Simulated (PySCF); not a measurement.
# SiF2 (SMILES F[Si]F) at CCSDT(Q)/STO-6G

Aim: the energy change on altering one bond length of SiF2 at CCSDT(Q)/STO-6G, from 2 runs. Input form: a Python script.

The results are computed with PySCF 2.14.0.

8 further runs of the same task are left out: 8 set aside as unsound or not needed.

**Experimental background.**

The species is the free difluorosilylene molecule, with a singlet ground state, X ¹A₁. All values are taken from reference works.

Geometry offers the most direct comparison. Microwave spectroscopy gives an equilibrium Si–F distance of 1.590 Å and an equilibrium F–Si–F angle of 100.8° [5], which correspond to the minimum of a calculated potential surface. The effective r₀ angle is 101.0° [4]. The rotational constants A₀ = 1.021, B₀ = 0.294 and C₀ = 0.228 cm⁻¹ [4] belong to the ground vibrational level, so constants computed from a static geometry differ from them by vibrational averaging.

For the gas, the symmetric stretch is given as 853 cm⁻¹ and the bend as 344 cm⁻¹ [3]. A second compilation puts the bend at 345 cm⁻¹, listed with matrix data but possibly from gas-phase work, and the symmetric and antisymmetric stretches of the matrix-isolated molecule at 851.5 and 864.6 cm⁻¹ [2]. These are observed fundamentals. Harmonic frequencies should lie above them, by roughly 10 cm⁻¹ for the stretches and less for the bend. The matrix values also contain a shift due to the host, which a calculation on the free molecule leaves out.

The electric dipole moment of the singlet is 1.23 ± 0.02 D [1].

Two excited states have r₀ structures from electronic spectroscopy. The triplet ³B₁ has a bond length of 1.586 Å and an angle of 113.1°, and the singlet ¹B₁ has 1.601 Å and 115.9° [3]. The origin T₀₀ of the triplet lies 26319.478 cm⁻¹ above the ground state [3]. It connects the lowest vibrational levels of the two states, so its counterpart is the adiabatic energy difference corrected for the change in zero-point energy, not the vertical excitation energy. The singlet A ¹B₁ is excited from the ground state at 225 nm in laser-induced fluorescence on fluorine-containing plasmas [6]. That wavelength marks a vibronic transition and is likewise no measure of the vertical energy.

The enthalpy of formation is much less settled. The values for the gas are −638 ± 6 kJ/mol at 298 K [9], −619 ± 17 kJ/mol from tensimetric work [7], −587.85 kJ/mol [8] and −582 kJ/mol from transpiration measurements [7]. The first two agree within their uncertainties. The last two are older values and carry less weight. With 56 kJ/mol between the extremes, the set can expose a gross error in a computed enthalpy but cannot rank good methods.

The first ionisation energy of 11.29 ± 0.1 eV, from retarding-potential-difference electron impact [10], is an old threshold. Later values are lower, near 10.8 eV, and it is a poor target for calculation.

Sources

[1] a printed reference work, on gas-phase electric dipole moments of inorganic molecules
[2] a printed reference work, on vibrational frequencies of triatomic metal halides
[3] a printed reference work, on spectroscopy of triatomic heavy carbene analogs
[4] a printed reference work, on rotational constants and geometry of small molecules
[5] a printed reference work, on gas-phase molecular structures of inorganic molecules
[6] a printed reference work, on laser-induced fluorescence detection of plasma species
[7] a printed reference work, on structures and heats of formation of silylenes
[8] a printed reference work, on thermochemical and exergy tables of inorganic chemicals
[9] a printed reference work, on enthalpies of formation of free radicals
[10] a printed reference work, on ionization and appearance potentials of silicon compounds

The runs below aren't set against these values.

## 1. The structure to begin with

SiF2 has 3 atoms, charge 0, and is taken as a singlet. SMILES: `F[Si]F`. The coordinates come from a PBE0-D4/def2-TZVP relaxation.

Bond lengths: F1–Si2 1.602 Å, Si2–F3 1.602 Å. Angles: F1–Si2–F3 100.6°.

## 2. The energy at CCSDT(Q)/STO-6G

Contents of job.py:

```python
from pyscf import gto, scf, cc

molecule = gto.M(
    atom=[
    ('F', (0.166300, 1.246800, 0.229400)),
    ('Si', (-0.594900, -0.046400, -0.330100)),
    ('F', (0.428600, -1.200400, 0.100700)),
],
    max_memory=1860,
    spin=0,
    basis='sto-6g',
    verbose=3,
)

mf = scf.RHF(molecule)
mf.conv_tol = 1e-10
mf.kernel()
if not mf.converged:
    mf = mf.newton().run(mf.mo_coeff, mf.mo_occ)

mycc = cc.CCSDT(mf, frozen=7)
mycc.kernel()
e_bracket, e_q = mycc.ccsdt_q()
etot = mycc.e_tot + e_q
print('Final energy', etot)
```

Run with:

```
$ OMP_NUM_THREADS=1 python job.py
```

What it wrote:

```text
converged SCF energy = -485.819447721926
_make_eris_incore_RCCSDT

WARN: A large `blksize` is being used, which may cause large memory consumption
      for storing contraction intermediates. If memory is sufficient, consider using
      `pyscf.cc.rccsdt_highm.RCCSDT` instead.

RCCSDT converged
E(RCCSDT) = -485.9080112473052   E_corr = -0.08856352537971188
E_corr(same-spin) = -0.0187924259477014
E_corr(oppo-spin) = -0.0697710994320105
_make_eris_incore_RCCSDT
Final energy -485.9088837389281
```

Run time: 1.8 s. Hardware: 1 thread of Intel Xeon 6975P-C (Granite Rapids), shared host; peak memory 0.1 GiB.

## 3. The distorted shape, same level

Contents of job.py:

```python
from pyscf import gto, cc

molecule = gto.M(
    atom='F -0.038387 1.477585 0.143246; Si -0.799587 0.184385 -0.416254; F 0.428600 -1.200400 0.100700',
    max_memory=1860,
    verbose=3,
    basis='sto-6g',
)

mf = molecule.RHF()
mf.conv_tol = 1e-10
mf.kernel()
if not mf.converged:
    mf = mf.newton().run(mf.mo_coeff, mf.mo_occ)

mycc = cc.CCSDT(mf, frozen=7)
mycc.kernel()
e_bracket, e_q = mycc.ccsdt_q()
e_final = mycc.e_tot + e_q
print(f'total energy: {e_final:.8f} hartree')
```

Run with:

```
$ OMP_NUM_THREADS=1 python job.py
```

What it wrote:

```text
converged SCF energy = -485.76666650225
_make_eris_incore_RCCSDT

WARN: A large `blksize` is being used, which may cause large memory consumption
      for storing contraction intermediates. If memory is sufficient, consider using
      `pyscf.cc.rccsdt_highm.RCCSDT` instead.

RCCSDT converged
E(RCCSDT) = -485.8720550204687   E_corr = -0.10538851821907
E_corr(same-spin) = -0.0189788568116838
E_corr(oppo-spin) = -0.0864096614073862
_make_eris_incore_RCCSDT
total energy: -485.87374970 hartree
```

Run time: 2 s. Hardware: 1 thread of Intel Xeon 6975P-C (Granite Rapids), shared host; peak memory 0.12 GiB.

## 4. Outcome

At CCSDT(Q)/STO-6G, 7 core orbitals frozen:

```
                                                          quantity          value
                                         first shape: total energy  -485.90888 Eh
                 first shape: dipole moment (Hartree–Fock density)         1.00 D
                  first shape: HOMO energy (Hartree–Fock orbitals)       -7.00 eV
                  first shape: LUMO energy (Hartree–Fock orbitals)        6.69 eV
                first shape: HOMO–LUMO gap (Hartree–Fock orbitals)       13.69 eV
          first shape: correlation energy (7 core orbitals frozen)      -89.4 mEh
                                        first shape: T1 diagnostic          0.021
                                     distorted shape: total energy  -485.87375 Eh
             distorted shape: dipole moment (Hartree–Fock density)         1.84 D
              distorted shape: HOMO energy (Hartree–Fock orbitals)       -6.87 eV
              distorted shape: LUMO energy (Hartree–Fock orbitals)        5.82 eV
            distorted shape: HOMO–LUMO gap (Hartree–Fock orbitals)       12.69 eV
      distorted shape: correlation energy (7 core orbitals frozen)     -107.1 mEh
                                    distorted shape: T1 diagnostic          0.029
energy change with the Si2–F3 bond stretched from 1.602 to 1.922 Å       0.956 eV
```

**Reading.** With the Si2–F3 bond stretched from 1.602 to 1.922 Å the energy rises by 0.96 eV (92.2 kJ/mol). The first shape isn't relaxed at this level, so the change isn't measured from a minimum. The minimal basis adds a large error of its own. The T1 diagnostic (first shape) of 0.021 is above the customary mark for such species, so a single reference may not serve. The T1 diagnostic (distorted shape) of 0.029 is above the customary mark for such species, so a single reference may not serve.
